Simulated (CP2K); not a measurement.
# SOS-MP2/ccGRB-T (density fitting, core potential, ngrids 5, quadrature points 8, wfc cutoff 150 Ry) run of GeCl2 (SMILES [Cl][Ge][Cl])

Aim: the energy difference between two shapes of GeCl2 at SOS-MP2/ccGRB-T (density fitting, core potential, ngrids 5, quadrature points 8, wfc cutoff 150 Ry), from 2 runs. 

Program for the calculation: CP2K 2026.2.

2 further runs of the same task are left out: 2 set aside as unsound or not needed.

**Experimental background.**

The values below come from reference works and concern the single bent molecule, in the gas except where a matrix is named.

Gas electron diffraction gives a Ge–Cl bond length of 2.183 Å and a Cl–Ge–Cl angle of 100.3° [2]. Both are thermal averages. Vibrational averaging makes the diffraction distance longer than the equilibrium distance r_e, by roughly 0.01 Å here, so it does not allow a direct test of r_e at the level of thousandths of an ångström.

For the ¹A₁ ground state in the gas, the symmetric stretch ν₁ is 391 cm⁻¹ and the bend ν₂ is 159 cm⁻¹ [3]. Raman spectra of the molecule isolated in solid N₂ at 5 K give ν₁ = 390 cm⁻¹ and ν₃ = 362 cm⁻¹ [4]. The ν₃ value thus belongs to a molecule perturbed by its host and is a looser guide to the free one.

The origin T₀₀ of the transition from ¹A₁ to the triplet ³B₁ lies at 22315.0 cm⁻¹ [3]. It connects vibrational ground levels, so its counterpart is an adiabatic singlet–triplet separation with zero-point energies included, not a vertical excitation.

The enthalpy of formation of the gas from the elements at 298 K is −171 ± 5 kJ/mol [1], which allows a check on energies only to within that margin.

Sources

[1] a printed reference work, on enthalpies of formation of free radicals
[2] a printed reference work, on gas-phase molecular structures, bond lengths and angles
[3] a printed reference work, on spectroscopy of triatomic heavy carbene analogs
[4] a printed reference work, on Raman vibrational frequencies of matrix-isolated small molecules

The runs below aren't set against these values.

### 1 The molecule

The species is GeCl2 (3 atoms), meant as a singlet with charge 0. As SMILES, `[Cl][Ge][Cl]`. Geometry: a GFN2-xTB relaxation, a rough one for these elements and not checked as a minimum.

Bond lengths: Ge1–Cl2 2.162 Å, Ge1–Cl3 2.162 Å. Angles: Cl2–Ge1–Cl3 99.5°.

### 2 A single-point energy at SOS-MP2/ccGRB-T (density fitting, core potential, ngrids 5, quadrature points 8, wfc cutoff 150 Ry)

File gas.inp:

```
&GLOBAL
  PROJECT gas
  RUN_TYPE ENERGY
  PRINT_LEVEL MEDIUM
&END GLOBAL

&FORCE_EVAL
  METHOD Quickstep
  &DFT
    BASIS_SET_FILE_NAME BASIS_ccGRB_UZH
    POTENTIAL_FILE_NAME POTENTIAL_UZH
    AUTO_BASIS RI_AUX MEDIUM
    &QS
      METHOD GPW
      EPS_DEFAULT 1.0E-10
    &END QS
    &MGRID
      CUTOFF 350
      REL_CUTOFF 40
      NGRIDS 5
    &END MGRID
    &POISSON
      PERIODIC NONE
      POISSON_SOLVER MULTIPOLE
    &END POISSON
    &SCF
      SCF_GUESS ATOMIC
      EPS_SCF 1.0E-06
      MAX_SCF 40
      &OT
        MINIMIZER DIIS
        PRECONDITIONER FULL_SINGLE_INVERSE
      &END OT
      &OUTER_SCF
        EPS_SCF 1.0E-06
        MAX_SCF 8
      &END OUTER_SCF
    &END SCF
    &XC
      &XC_FUNCTIONAL NONE
      &END XC_FUNCTIONAL
      &HF
        FRACTION 1
        &SCREENING
          EPS_SCHWARZ 1.0E-09
        &END SCREENING
        &MEMORY
          MAX_MEMORY 1050
        &END MEMORY
      &END HF
      &WF_CORRELATION
        &RI_SOS_MP2
          QUADRATURE_POINTS 8
        &END RI_SOS_MP2
        SCALE_S 1.3
        MEMORY 900
        &INTEGRALS
          ERI_METHOD GPW
          &WFC_GPW
            CUTOFF 150
            REL_CUTOFF 35
          &END WFC_GPW
        &END INTEGRALS
      &END WF_CORRELATION
    &END XC
    &PRINT
      &MOMENTS
        PERIODIC F
        REFERENCE COM
        MAX_MOMENT 1
      &END MOMENTS
      &MO_CUBES
        NLUMO 5
        NHOMO -1
        WRITE_CUBE F
      &END MO_CUBES
      &HIRSHFELD OFF
      &END HIRSHFELD
    &END PRINT
  &END DFT
  &SUBSYS
    &CELL
      ABC 10.3 7 8.4
      PERIODIC NONE
    &END CELL
    &COORD
      Ge     5.157335     3.489335     3.497045
      Cl     6.800285     3.477625     4.902955
      Cl     3.499715     3.522375     4.884675
    &END COORD
    &KIND Ge
      BASIS_SET ccGRB-T-q4
      POTENTIAL GTH-PBE0-q4
    &END KIND
    &KIND Cl
      BASIS_SET ccGRB-T-q7
      POTENTIAL GTH-PBE0-q7
    &END KIND
  &END SUBSYS
&END FORCE_EVAL
```

The run is started by

```
OMP_NUM_THREADS=1 cp2k.psmp -i gas.inp > gas.out 2>&1
```

What it wrote (excerpt; [...] marks lines left out):

```text
CP2K| version string:                                       CP2K version 2026.2
[...]
 GLOBAL| Method name                                                        CP2K
[...]
 GLOBAL| Run type                                                         ENERGY
[...]
 DFT| Spin restricted Kohn-Sham (RKS) calculation                            RKS
 DFT| Multiplicity                                                             1
[...]
 DFT| Charge                                                                   0
[...]
 QS| Method:                                                                 GPW
[...]
 QS| Density cutoff [a.u.]:                                                175.0
[...]
 QS| Relative density cutoff [a.u.]:                                        20.0
[...]
                             - Atoms:                                          3
[...]
                             - Spherical basis functions:                     87
[...]
 Number of electrons:                                                         18
[...]
     1 OT DIIS     0.80E-01    7.9     0.16885507       -31.9919911204 -3.20E+01
[...]
    26 OT DIIS     0.80E-01    0.3     0.00000099       -33.3666282362 -3.08E-10
  *** SCF run converged in    26 steps ***
[...]
  Overlap energy of the core charge distribution:               0.00000001841944
  Self energy of the core charge distribution:                -75.41282780463291
  Core Hamiltonian energy:                                     17.25670794700097
  Hartree energy:                                              31.15386559140136
  Exchange-correlation energy:                                  0.00000000000000
  Hartree-Fock Exchange energy:                                -6.36437398839948
  Total energy:                                               -33.36662823621062
[...]
                     Mulliken Population Analysis
 #  Atom  Element  Kind  Atomic population                           Net charge
       1     Ge       1          3.410744                              0.589256
       2     Cl       2          7.294781                             -0.294781
       3     Cl       2          7.294475                             -0.294475
 # Total charge                             18.000000                 -0.000000
[...]
  Dipole moment [Debye]
    X=  0.1029373E-01 Y= -0.1838946E-01 Z= -0.2338799E+01  Total=      2.3388937
[...]
 HOMO - LUMO gap [eV] :   10.700491
[...]
 ENERGY| Total FORCE_EVAL ( QS ) energy [hartree]            -33.839979622602861
[...]
```

Wall time 38 s (1 thread of Intel Xeon 6975P-C (Granite Rapids), shared host); peak memory 0.51 GiB.

### 3 The distorted shape

File gas.inp:

```
&global
  project_name gas
  run_type ENERGY
  print_level MEDIUM
&end

&force_eval
  method QUICKSTEP
  &dft
    basis_set_file_name BASIS_ccGRB_UZH
    potential_file_name POTENTIAL_UZH
    auto_basis RI_AUX MEDIUM
    charge 0
    multiplicity 1
    &qs
      method GPW
      eps_default 1.0E-10
    &end
    &mgrid
      cutoff 350
      rel_cutoff 40
      ngrids 5
    &end
    &poisson
      periodic NONE
      poisson_solver MULTIPOLE
    &end
    &scf
      scf_guess ATOMIC
      eps_scf 1.0E-06
      max_scf 40
      &ot ON
        minimizer DIIS
        preconditioner FULL_SINGLE_INVERSE
      &end
      &outer_scf
        eps_scf 1.0E-06
        max_scf 8
      &end
    &end
    &xc
      &xc_functional NONE
      &end
      &hf
        fraction 1
        &screening
          eps_schwarz 1.0E-09
          screen_on_initial_p F
        &end
        &interaction_potential
          potential_type COULOMB
        &end
        &memory
          max_memory 1050
        &end
      &end
      &wf_correlation
        &ri_sos_mp2
          quadrature_points 8
        &end
        scale_s 1.3
        memory 900
        &integrals
          eri_method GPW
          &wfc_gpw
            cutoff 150
            rel_cutoff 35
          &end
        &end
      &end
    &end
    &print
      &moments
        periodic F
        reference COM
        max_moment 1
      &end
      &mo_cubes
        nlumo 5
        nhomo -1
        write_cube F
      &end
      &hirshfeld OFF
      &end
    &end
  &end
  &subsys
    &cell
      abc [angstrom] 10.4 7.3 8.6
      periodic NONE
    &end
    &coord
      Ge     5.332936     3.663058     3.499955
      Cl     6.884014     3.513923     5.100045
      Cl     3.515987     3.786076     5.000964
    &end
    &kind Ge
      basis_set ccGRB-T-q4
      potential GTH-PBE0-q4
    &end
    &kind Cl
      basis_set ccGRB-T-q7
      potential GTH-PBE0-q7
    &end
  &end
&end
```

The run is started by

```
OMP_NUM_THREADS=1 cp2k.psmp -i gas.inp -o gas.out
```

What it wrote (excerpt; [...] marks lines left out):

```text
CP2K| version string:                                       CP2K version 2026.2
[...]
 GLOBAL| Method name                                                        CP2K
[...]
 GLOBAL| Run type                                                         ENERGY
[...]
 DFT| Spin restricted Kohn-Sham (RKS) calculation                            RKS
 DFT| Multiplicity                                                             1
[...]
 DFT| Charge                                                                   0
[...]
 QS| Method:                                                                 GPW
[...]
 QS| Density cutoff [a.u.]:                                                175.0
[...]
 QS| Relative density cutoff [a.u.]:                                        20.0
[...]
                             - Atoms:                                          3
[...]
                             - Spherical basis functions:                     87
[...]
 Number of electrons:                                                         18
[...]
     1 OT DIIS     0.80E-01    6.8     0.17587042       -31.9010673805 -3.19E+01
[...]
    23 OT DIIS     0.80E-01    0.3     0.00000092       -33.3589074210 -2.42E-10
  *** SCF run converged in    23 steps ***
[...]
  Overlap energy of the core charge distribution:               0.00000000275516
  Self energy of the core charge distribution:                -75.41282780463291
  Core Hamiltonian energy:                                     17.08653227347093
  Hartree energy:                                              31.27991286507656
  Exchange-correlation energy:                                  0.00000000000000
  Hartree-Fock Exchange energy:                                -6.31252475771547
  Total energy:                                               -33.35890742104573
[...]
                     Mulliken Population Analysis
 #  Atom  Element  Kind  Atomic population                           Net charge
       1     Ge       1          3.300861                              0.699139
       2     Cl       2          7.303854                             -0.303854
       3     Cl       2          7.395284                             -0.395284
 # Total charge                             18.000000                 -0.000000
[...]
 HOMO - LUMO gap [eV] :   10.611627
[...]
 ENERGY| Total FORCE_EVAL ( QS ) energy [hartree]            -33.833284644625905
[...]
```

Wall time 36 s (1 thread of Intel Xeon 6975P-C (Granite Rapids), shared host); peak memory 0.55 GiB.

### 4 Summary of results

At SOS-MP2/ccGRB-T (density fitting, core potential, ngrids 5, quadrature points 8, wfc cutoff 150 Ry):

| quantity | value |
| --- | --- |
| first shape: total energy | -33.83998 Eh |
| first shape: dipole moment (of the density that the program reports) | 2.34 D |
| first shape: HOMO energy (Hartree–Fock orbitals) | -10.47 eV |
| first shape: LUMO energy (Hartree–Fock orbitals) | 0.23 eV |
| first shape: HOMO–LUMO gap (Hartree–Fock orbitals) | 10.70 eV |
| first shape: correlation energy | -473.4 mEh |
| distorted shape: total energy | -33.83328 Eh |
| distorted shape: dipole moment (of the density that the program reports) | 3.81 D |
| distorted shape: HOMO energy (Hartree–Fock orbitals) | -10.92 eV |
| distorted shape: LUMO energy (Hartree–Fock orbitals) | -0.31 eV |
| distorted shape: HOMO–LUMO gap (Hartree–Fock orbitals) | 10.61 eV |
| distorted shape: correlation energy | -474.4 mEh |
| energy change with the atoms displaced | 0.182 eV |

What this shows: With the atoms displaced the energy rises by 0.18 eV (17.6 kJ/mol). The first shape isn't relaxed at this level, so the change isn't measured from a minimum.
